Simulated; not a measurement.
# NaLi (SMILES [Li][Na]): levels of theory compared

Aim: a comparison of 6 runs (UHF/STO-3G, HSE06/STO-3G, PBE/STO-3G, r2SCAN/STO-3G, UMP2/STO-3G, CCSD/STO-3G) of NaLi. 

Program for the calculation: unnamed code.

24 further runs of the same task are left out: 24 set aside as unsound or not needed.

**Experimental background.**

LiNa, the free gas-phase molecule: measured properties

Q: How long is the bond?
A: A compiled Li–Na distance is 2.885 Å [7]. Another reference work gives rₑ = 2.81 Å for the X ¹Σ⁺ ground state [6], an old value that is too short beside the usual 2.89 Å. Its rotational constant, Bₑ = 0.396 cm⁻¹ [6], corresponds to the same short bond and is likewise doubtful; the usual value is near 0.376 cm⁻¹.

Q: What is the vibrational frequency?
A: The compiled spectroscopic ωₑ of the ground state is 257.0 cm⁻¹ [6]. This is already a harmonic constant, so it can be set beside a calculated harmonic frequency without an anharmonic correction.

Q: How strongly is the molecule bound?
A: Compiled energies for dissociation are 0.91 eV [2][3] and 86.6 ± 6.3 kJ/mol [4], which agree within the stated uncertainty. The 0.91 eV figure is an older one, slightly above the modern zero-kelvin value. Zero-point energy puts a zero-kelvin dissociation energy about 0.016 eV below the calculated well depth; at room temperature, to which the value in [2] refers, thermal terms of about 0.03 eV act the other way.

Q: What energy is needed to ionise it?
A: The compiled first ionisation energy is 5.05 ± 0.04 eV [1].

Q: What are its electric properties?
A: The compiled dipole moment is 0.463 D [5]. The average ground-state polarizability is 40 × 10⁻²⁴ cm³ [8], an old value better suited to a general check than to a fine test.

Sources

[1] a printed reference work, on gas-phase ionization energies and ion heats of formation
[2] a printed reference work, on covalent bonding in s-state diatomic molecules
[3] a printed reference work, on covalent bonding in simple diatomic molecules
[4] a printed reference work, on dissociation energies of small intermetallic molecules
[5] a printed reference work, on electric dipole moments of small molecules
[6] a printed reference work, on spectroscopic constants of diatomic molecules
[7] a printed reference work, on bond lengths in diatomic and molecular halides and metals
[8] a printed reference work, on average electric dipole polarizabilities of molecules

The runs below aren't set against these values.

### 1 The molecule

The species is NaLi (2 atoms), meant as a singlet with charge 0. SMILES: `[Li][Na]`. The Na2–Li1 distance was set to 5.620 Å, away from the relaxed value.

### 2 The energy at UHF/STO-3G (run 1)

in.yaml reads:

```yaml
crystal:
  periodic: [false, false, false]
  atoms:
    - {symbol: Li, position_ang: [0.000000, 0.000000, -2.810000]}
    - {symbol: Na, position_ang: [0.000000, 0.000000, 2.810000]}
basis:
  gaussian:
    orbitals: STO-3G
magnetization:
  spin_polarized: true
  initial_magnetization: 0
hamiltonian:
  xc: hf
accuracy: high
```

Launch:

```bash
$ dft run in.yaml --threads 1 --pin off --max-ram 2610MiB --events-out events.jsonl --progress --plain --runs-dir runs
```

Output:

```text
Warning: RAYON_NUM_THREADS=1 ignored (pool sized by the plan → 1); use --threads N
Functional definition: HF
  name "HF"
  exchange = exact_x
  correlation = 0
203 factors; integrals over basis functions are off by at most 3.4e-9 eV
mean field evaluation 1: about -4546.6014 eV, gradient 7.9e0 eV
mean field evaluation 2: about -4546.6014 eV, gradient 7.9e0 eV
mean field evaluation 4: about -4546.8862 eV, gradient 2.5e-1 eV
mean field evaluation 8: about -4546.8885 eV, gradient 8.3e-3 eV
mean field evaluation 16: about -4546.9527 eV, gradient 3.4e-1 eV
mean field evaluation 32: about -4546.7498 eV, gradient 1.7e0 eV
mean field evaluation 64: about -4546.5139 eV, gradient 2.5e0 eV
mean field evaluation 96: about -4546.8885 eV, gradient 3.4e-4 eV
mean field -4547.00096117 eV, -167.0992032551 hartree, gradient 7.5e-9 eV, S^2 0.439553; 3 other end points of the search recorded, 0 dependent functions left out
reference -4547.00096117 eV, -167.0992032551 hartree; 7, 7 occupied and 7, 7 virtual orbitals, 203 factors
Total energy: -4547.00096117 eV, -167.0992032551 hartree
```

Run time: 0.12 s. Hardware: 1 thread of Arm Neoverse V1, shared host.

### 3 A single-point energy at HSE06/STO-3G (run 2)

job.yaml reads:

```yaml
crystal:
  periodic: [false, false, false]
  atoms:
    - {symbol: Li, position_ang: [0.000000, 0.000000, -2.810000]}
    - {symbol: Na, position_ang: [0.000000, 0.000000, 2.810000]}
basis:
  gaussian:
    orbitals: STO-3G
hamiltonian:
  xc: {name: HSE06}
accuracy: high
```

Launch:

```bash
$ dft run job.yaml --threads 1 --pin off --max-ram 2610MiB --events-out events.jsonl --progress --plain --runs-dir runs
```

Output:

```text
Warning: RAYON_NUM_THREADS=1 ignored (pool sized by the plan → 1); use --threads N
Functional definition: HSE06
  name "HSE06"
  parameter a = 0.25
  parameter omega = 0.11/bohr
  exchange = pbe_x - a*pbe_x_sr(omega) + a*exact_x_sr(omega)
  correlation = pbe_c
203 factors; integrals over basis functions are off by at most 3.4e-9 eV
70 factors; integrals over basis functions are off by at most 1.1e-9 eV
mean field evaluation 1: about -4555.3661 eV, gradient 1.6e1 eV
mean field evaluation 2: about -4536.1470 eV, gradient 3.0e1 eV
mean field evaluation 4: about -4555.9625 eV, gradient 1.8e0 eV
mean field evaluation 8: about -4555.9625 eV, gradient 1.8e0 eV
mean field evaluation 16: about -4556.0295 eV, gradient 1.1e-4 eV
mean field -4556.02947123 eV, -167.4309948800 hartree, gradient 9.4e-9 eV, S^2 0.000000; 0 other end points of the search recorded, 0 dependent functions left out
reference -4556.02947398 eV, -167.4309949810 hartree; 7, 7 occupied and 7, 7 virtual orbitals, 203 factors
Total energy: -4556.02947398 eV, -167.4309949810 hartree
```

Run time: 1.3 s. Hardware: 1 thread of Arm Neoverse V1, shared host; peak memory 0.099 GiB.

Runs 3 to 4 aren't shown in full; the table further down has their settings and results.

### 4 A single-point energy at UMP2/STO-3G (run 5)

Edit in.yaml of step 2 so:

```diff
@@ -8,2 +8,6 @@
     orbitals: STO-3G
+correlation:
+  method: mp2
+  frozen_orbitals: {Li: 0, Na: 1}
+accuracy: high
 magnetization:
@@ -11,4 +15 @@
   initial_magnetization: 0
-hamiltonian:
-  xc: hf
-accuracy: high
```

Launch:

```bash
$ dft run in.yaml --threads 1 --pin off --max-ram 2610MiB --events-out events.jsonl --progress --plain --runs-dir runs
```

Output:

```text
Warning: RAYON_NUM_THREADS=1 ignored (pool sized by the plan → 1); use --threads N
[... 4 set-up lines as earlier in the session ...]
203 factors; integrals over basis functions are off by at most 3.4e-9 eV
mean field evaluation 1: about -4546.6014 eV, gradient 7.9e0 eV
mean field evaluation 2: about -4546.6014 eV, gradient 7.9e0 eV
mean field evaluation 4: about -4546.8862 eV, gradient 2.5e-1 eV
mean field evaluation 8: about -4546.8885 eV, gradient 8.3e-3 eV
mean field evaluation 16: about -4546.9527 eV, gradient 3.4e-1 eV
mean field evaluation 32: about -4546.7498 eV, gradient 1.7e0 eV
mean field evaluation 64: about -4546.9981 eV, gradient 9.8e-2 eV
mean field -4547.00096117 eV, -167.0992032551 hartree, gradient 7.5e-9 eV, S^2 0.439553; 6 other end points of the search recorded, 0 dependent functions left out
1 core orbitals not correlated: weight in the atoms' cores, before any rotation towards them, 1.000 or more for the frozen orbitals, at most 0.000 for the correlated occupied ones
reference -4547.00096117 eV, -167.0992032551 hartree; 6, 6 occupied and 7, 7 virtual orbitals, 203 factors
second order -1.29020988 eV of doubles, -0.00000000 eV of singles
Total energy: -4548.29117105 eV, -167.1466175937 hartree
```

Wall time 0.12 s (1 thread of Arm Neoverse V1, shared host).

### 5 A single-point energy at CCSD/STO-3G (run 6)

Edit job.yaml of step 3 so:

```diff
@@ -8,4 +8,7 @@
     orbitals: STO-3G
-hamiltonian:
-  xc: {name: HSE06}
+correlation:
+  method: ccsd
+  frozen_orbitals: {Li: 0, Na: 1}
 accuracy: high
+scf:
+  omitted_lower_state_checks: [cluster_reference, increment]
```

Launch:

```bash
$ dft run job.yaml --threads 1 --pin off --max-ram 2610MiB --events-out events.jsonl --progress --plain --runs-dir runs
```

Output:

```text
Warning: RAYON_NUM_THREADS=1 ignored (pool sized by the plan → 1); use --threads N
[... 4 set-up lines as earlier in the session ...]
these checks for a lower state are left out or cut short: cluster_reference, increment
203 factors; integrals over basis functions are off by at most 3.4e-9 eV
mean field evaluation 1: about -4546.6014 eV, gradient 1.1e1 eV
mean field evaluation 2: about -4546.6014 eV, gradient 1.1e1 eV
mean field evaluation 4: about -4546.8862 eV, gradient 3.6e-1 eV
mean field evaluation 8: about -4546.8885 eV, gradient 1.0e-3 eV
mean field -4546.88850886 eV, -167.0950707090 hartree, gradient 4.8e-9 eV, S^2 0.000000; 0 other end points of the search recorded, 0 dependent functions left out; unrestricted orbitals would lower it
1 core orbitals not correlated: weight in the atoms' cores, before any rotation towards them, 1.000 or more for the frozen orbitals, at most 0.000 for the correlated occupied ones
reference -4546.88850886 eV, -167.0950707090 hartree; 6, 6 occupied and 7, 7 virtual orbitals, 203 factors
second order -1.51552241 eV of doubles, -0.00000000 eV of singles
cycle   1  -1.78900762 eV  change   -2.7e-1 eV  update   1.0e-1
cycle   2  -2.14062803 eV  change   -3.5e-1 eV  update   5.5e-2
cycle   3  -2.13592708 eV  change    4.7e-3 eV  update   8.5e-3
cycle   4  -2.13258951 eV  change    3.3e-3 eV  update   5.6e-3
cycle   5  -2.13311554 eV  change   -5.3e-4 eV  update   1.5e-3
cycle   6  -2.13406558 eV  change   -9.5e-4 eV  update   4.4e-4
cycle   7  -2.13411324 eV  change   -4.8e-5 eV  update   2.4e-4
cycle   8  -2.13372779 eV  change    3.9e-4 eV  update   9.1e-5
cycle   9  -2.13391363 eV  change   -1.9e-4 eV  update   3.2e-5
cycle  10  -2.13389328 eV  change    2.0e-5 eV  update   4.4e-6
cycle  11  -2.13389588 eV  change   -2.6e-6 eV  update   1.3e-6
cycle  12  -2.13389553 eV  change    3.5e-7 eV  update   4.7e-7
cycle  13  -2.13389565 eV  change   -1.2e-7 eV  update   5.1e-8
cycle  14  -2.13389567 eV  change   -1.8e-8 eV  update   2.4e-8
cycle  15  -2.13389538 eV  change    2.9e-7 eV  update   1.0e-7
cycle  16  -2.13389512 eV  change    2.6e-7 eV  update   5.5e-8
cycle  17  -2.13389513 eV  change   -4.7e-9 eV  update   2.1e-8
cycle  18  -2.13389512 eV  change    4.8e-9 eV  update   5.1e-9
cycle  19  -2.13389512 eV  change  -4.5e-10 eV  update   1.8e-9
cycle  20  -2.13389512 eV  change  -2.7e-10 eV  update   1.1e-9
Total energy: -4549.02240399 eV, -167.1734899084 hartree
Checks for a lower state left out: cluster_reference, increment
```

Wall time 0.16 s (1 thread of Arm Neoverse V1, shared host).

### 6 The series

```tsv
run	level	frozen core orbitals	energy (Eh)	wall time
1	UHF/STO-3G	–	-167.099203	0.12 s
2	HSE06/STO-3G	–	-167.430995	1.3 s
3	PBE/STO-3G	–	-167.404057	0.85 s
4	r2SCAN/STO-3G	–	-167.509087	2.4 s
5	UMP2/STO-3G	1	-167.146618	0.12 s
6	CCSD/STO-3G	1	-167.173490	0.16 s
```

### 7 Outcome

| quantity | value |
| --- | --- |
| run 6: total energy | -167.17349 Eh |
| run 6: correlation energy (1 core orbital frozen) | -78.4 mEh |
| run 6: T1 diagnostic | 0.010 |

**Reading.** Below the UHF energy at the same shape and in the same basis (STO-3G): UMP2 -47.4 mEh; CCSD -74.3 mEh. Totals of different functionals can't be ranked against each other. In run 6 the log says that unrestricted orbitals would lower the reference, so the values rest on an unstable closed-shell determinant (other closed-shell runs at this shape may share the fault). In runs 1, 2, 3, 4, 5, 6 the basis is minimal, so the values are rough. Spin contamination of the reference: run 1 ⟨S²⟩ = 0.44, run 5 ⟨S²⟩ = 0.44. All runs together took 4.9 s, the longest 2.4 s.
